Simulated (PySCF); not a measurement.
**One shape, several levels: SiH3 (silyl radical)**

We compute a comparison of 6 runs (UHF/3-21G, U-revPBE/cc-pVTZ, UB2PLYP/cc-pVTZ, UCAM-B3LYP/cc-pVTZ, UPBE0/cc-pVTZ, USCS-MP2/cc-pVTZ) of SiH3 (silyl radical). Input form: a Python script.

The results are computed with PySCF 2.14.0.

3 further runs of the same task are left out: 3 set aside as unsound or not needed.

**What is known from experiment.**

The silyl radical is a pyramid of $C_{3v}$ symmetry with three Si–H bonds and an unpaired electron in a silicon orbital of mixed 3s and 3p character; the values below are compiled ones from reference works. The 3p part of that orbital appears in ESR of the radical isolated in krypton, where the $^{29}\mathrm{Si}$ anisotropic coupling constant $B$ has a magnitude of $24$ G [5]. The isotropic $^{1}\mathrm{H}$ coupling of the matrix-trapped radical is $8.1$ G [6]. In krypton the radical rotates, and the observed $g_\perp = 2.005$ and $g_\parallel = 2.007$ [5] are motional averages, not the principal values of a fixed molecule.

The pyramid inverts through a planar form, and its umbrella mode $\nu_2$ ($A_1$) lies at $727.9\ \mathrm{cm^{-1}}$ in the gas [4]. This is an anharmonic interval in a double-well potential, so a harmonic frequency computed at the pyramidal minimum should lie above it.

For the energy of the bonds, the enthalpy of formation of the gas at $298$ K is given as $205.4 \pm 13$ kJ/mol [1] and as $200.4 \pm 2.5$ kJ/mol [2], which agree within their uncertainties. The $\mathrm{H_2Si{-}H}$ dissociation energy is listed as $268$ kJ/mol [3], which is low against the usual value of about $290$ kJ/mol and is doubtful as a benchmark. Adding an electron to the half-filled orbital releases $1.406$ eV, the electron affinity [3].

Sources

[1] a printed reference work, on heats of formation of free radicals
[2] a printed reference work, on enthalpies of formation of free radicals
[3] a printed reference work, on structure and properties of AH3 type molecules
[4] a printed reference work, on vibrational frequencies of pyramidal XH3 molecules
[5] a printed reference work, on ESR of matrix-isolated Group IV hydride radicals
[6] a printed reference work, on EPR hyperfine couplings of small inorganic radicals

This is context; the session makes no direct comparison.

## (1) The molecule

SiH3 has 4 atoms, charge 0, and is taken as a doublet. SMILES: `[SiH3]`. The Si1–H3 distance was set to 1.932 Å, away from the relaxed value.

Bond lengths: Si1–H2 1.486 Å, Si1–H4 1.486 Å. Angles: H2–Si1–H4 111.2°. A long bond or contact: Si1–H3 1.932 Å.

## (2) The energy at UHF/3-21G (run 1)

input.xyz reads:

```xyz
4

Si     0.449142     0.385566    -0.231285
H      0.714512     1.077766     1.056645
H     -0.224040    -1.401650     0.060130
H     -0.473528     1.175716    -1.087245
```

job.py reads:

```python
from pyscf import gto, scf

mol = gto.Mole()
mol.atom = 'input.xyz'
mol.charge = 0
mol.max_memory = 1860
mol.spin = 1
mol.verbose = 3
mol.basis = '3-21g'
mol.build()

mf = scf.UHF(mol)
mf.conv_tol = 1e-10
mf.kernel()
if not mf.converged:
    mf = mf.newton().run(mf.mo_coeff, mf.mo_occ)

e_tot = mf.e_tot
print('E(%s) = %.9f' % ('HF', e_tot))
```

Run with:

```
$ OMP_NUM_THREADS=1 python job.py
```

Log:

```text
converged SCF energy = -289.043203273598  <S^2> = 0.75834877  2S+1 = 2.0083314
E(HF) = -289.043203274
```

Wall time 0.59 s (1 thread of Arm Neoverse V2, shared host); peak memory 0.098 GiB.

## (3) A single-point energy at U-revPBE/cc-pVTZ (run 2)

run.py reads:

```python
from pyscf import gto, dft

mol = gto.M(
    atom=[
    ('Si', (0.449142, 0.385566, -0.231285)),
    ('H', (0.714512, 1.077766, 1.056645)),
    ('H', (-0.224040, -1.401650, 0.060130)),
    ('H', (-0.473528, 1.175716, -1.087245)),
],
    spin=1,
    max_memory=1860,
    verbose=3,
    basis='cc-pvtz',
)

mf = dft.UKS(mol, xc='revpbe')
mf.grids.level = 5
mf.conv_tol = 1e-10
mf.kernel()
if not mf.converged:
    mf = mf.newton().run(mf.mo_coeff, mf.mo_occ)

etot = mf.e_tot
print('Final energy', etot)
```

Run with:

```
$ OMP_NUM_THREADS=1 python run.py
```

Log:

```text
WARN: HOMO -0.176072163420701 >= LUMO -0.176072163420703

converged SCF energy = -291.148446150838  <S^2> = 0.75310867  2S+1 = 2.0031063
Final energy -291.1484461508377
```

Run time: 8.7 s. Hardware: 1 thread of Arm Neoverse V2, shared host; peak memory 0.36 GiB.

Run 3 isn't shown in full; the table further down has it.

## (4) A single-point energy at UCAM-B3LYP/cc-pVTZ (run 4)

input.py reads:

```python
from pyscf import gto, dft

mol = gto.M(
    atom=[
    ('Si', (0.449142, 0.385566, -0.231285)),
    ('H', (0.714512, 1.077766, 1.056645)),
    ('H', (-0.224040, -1.401650, 0.060130)),
    ('H', (-0.473528, 1.175716, -1.087245)),
],
    verbose=4,
    spin=1,
    basis='cc-pvtz',
    charge=0,
    max_memory=1860,
)

mf = dft.UKS(mol)
mf.xc = 'cam-b3lyp'
mf.grids.level = 5
mf.conv_tol = 1e-10
mf.kernel()
if not mf.converged:
    mf = mf.newton().run(mf.mo_coeff, mf.mo_occ)

e_final = mf.e_tot
print('E(%s) = %.9f' % ('CAM-B3LYP', e_final))
```

Run with:

```
$ OMP_NUM_THREADS=1 python input.py
```

Log:

```text
PySCF version 2.14.0

[INPUT] num. atoms = 4
[INPUT] num. electrons = 17
[INPUT] charge = 0
[INPUT] spin (= nelec alpha-beta = 2S) = 1
[INPUT] symmetry False subgroup None
[INPUT] Mole.unit = angstrom
[INPUT] Symbol           X                Y                Z      unit          X                Y                Z       unit  Magmom
[INPUT]  1 Si     0.449142000000   0.385566000000  -0.231285000000 AA    0.848755371039   0.728614142944  -0.437065306720 Bohr   0.0
[INPUT]  2 H      0.714512000000   1.077766000000   1.056645000000 AA    1.350231992715   2.036682566368   1.996769660891 Bohr   0.0
[INPUT]  3 H     -0.224040000000  -1.401650000000   0.060130000000 AA   -0.423374240948  -2.648734622497   0.113629231870 Bohr   0.0
[INPUT]  4 H     -0.473528000000   1.175716000000  -1.087245000000 AA   -0.894838232313   2.221781240269  -2.054595280303 Bohr   0.0

nuclear repulsion = 14.3949704918991
number of shells = 27
number of NR pGTOs = 107
number of NR cGTOs = 76
basis = cc-pvtz
ecp = {}

[... 79 lines left out ...]
converged SCF energy = -291.204371780082  <S^2> = 0.75212684  2S+1 = 2.0021257
E(CAM-B3LYP) = -291.204371780
```

Run time: 12 s. Hardware: 1 thread of Arm Neoverse V2, shared host; peak memory 0.36 GiB.

Run 5 isn't shown in full; the table further down has it.

## (5) A single-point energy at USCS-MP2/cc-pVTZ (run 6)

mol.xyz reads:

```xyz
4

Si     0.449142     0.385566    -0.231285
H      0.714512     1.077766     1.056645
H     -0.224040    -1.401650     0.060130
H     -0.473528     1.175716    -1.087245
```

calc.py reads:

```python
from pyscf import gto, mp

mol = gto.M(
    atom='mol.xyz',
    spin=1,
    basis='cc-pvtz',
    charge=0,
    max_memory=1860,
    verbose=3,
)

mf = mol.UHF()
mf.conv_tol = 1e-10
mf.kernel()
if not mf.converged:
    mf = mf.newton().run(mf.mo_coeff, mf.mo_occ)

pt = mp.MP2(mf, frozen=5).run()
etot = mf.e_tot + 1.2 * pt.e_corr_os + pt.e_corr_ss / 3
print('E(%s) = %.9f' % ('SCS-MP2', etot))
```

Run with:

```
$ OMP_NUM_THREADS=1 python calc.py
```

Log:

```text
converged SCF energy = -290.599915123563  <S^2> = 0.75492075  2S+1 = 2.0049147
E(UMP2) = -290.717475892851  E_corr = -0.117560769288206
E(SCS-UMP2) = -290.729165847869  E_corr = -0.129250724306206
E(SCS-MP2) = -290.729165848
```

Wall time 1.6 s (1 thread of Arm Neoverse V2, shared host); peak memory 0.15 GiB.

## (6) Overview of the runs

```
run               level  integration grid  frozen core orbitals  energy (Eh)  dipole moment (D) of the reference  HOMO energy (eV)  LUMO energy (eV)  wall time
  1           UHF/3-21G                 –                     –  -289.043203                                0.84             -9.23              0.79     0.59 s
  2    U-revPBE/cc-pVTZ                 5                     –  -291.148446                                0.65             -5.47             -3.58      8.7 s
  3     UB2PLYP/cc-pVTZ                 5                     5  -291.075154                                0.78             -7.48             -1.55       11 s
  4  UCAM-B3LYP/cc-pVTZ                 5                     –  -291.204372                                0.72             -7.75             -1.89       12 s
  5       UPBE0/cc-pVTZ                 5                     –  -291.076181                                0.67             -6.56             -2.78        9 s
  6    USCS-MP2/cc-pVTZ                 –                     5  -290.729166                                0.89             -9.35              0.94      1.6 s
```

## (7) Outcome

```
                                                         quantity          value
                                              run 6: total energy  -290.72917 Eh
                      run 6: dipole moment (Hartree–Fock density)         0.89 D
run 6: HOMO energy (Hartree–Fock orbitals) (highest over α and β)       -9.35 eV
 run 6: LUMO energy (Hartree–Fock orbitals) (lowest over α and β)        0.94 eV
               run 6: correlation energy (5 core orbitals frozen)     -129.3 mEh
                         run 6: ⟨S²⟩ of the reference determinant          0.755
```

**Reading.** Over runs 1, 2, 3, 4, 5 the dipole moment (its size) runs from 0.65 D (U-revPBE/cc-pVTZ) to 0.84 D (UHF/3-21G). The two ends differ in method and basis. Totals of different functionals can't be ranked against each other. All runs together took 42 s, the longest 12 s.
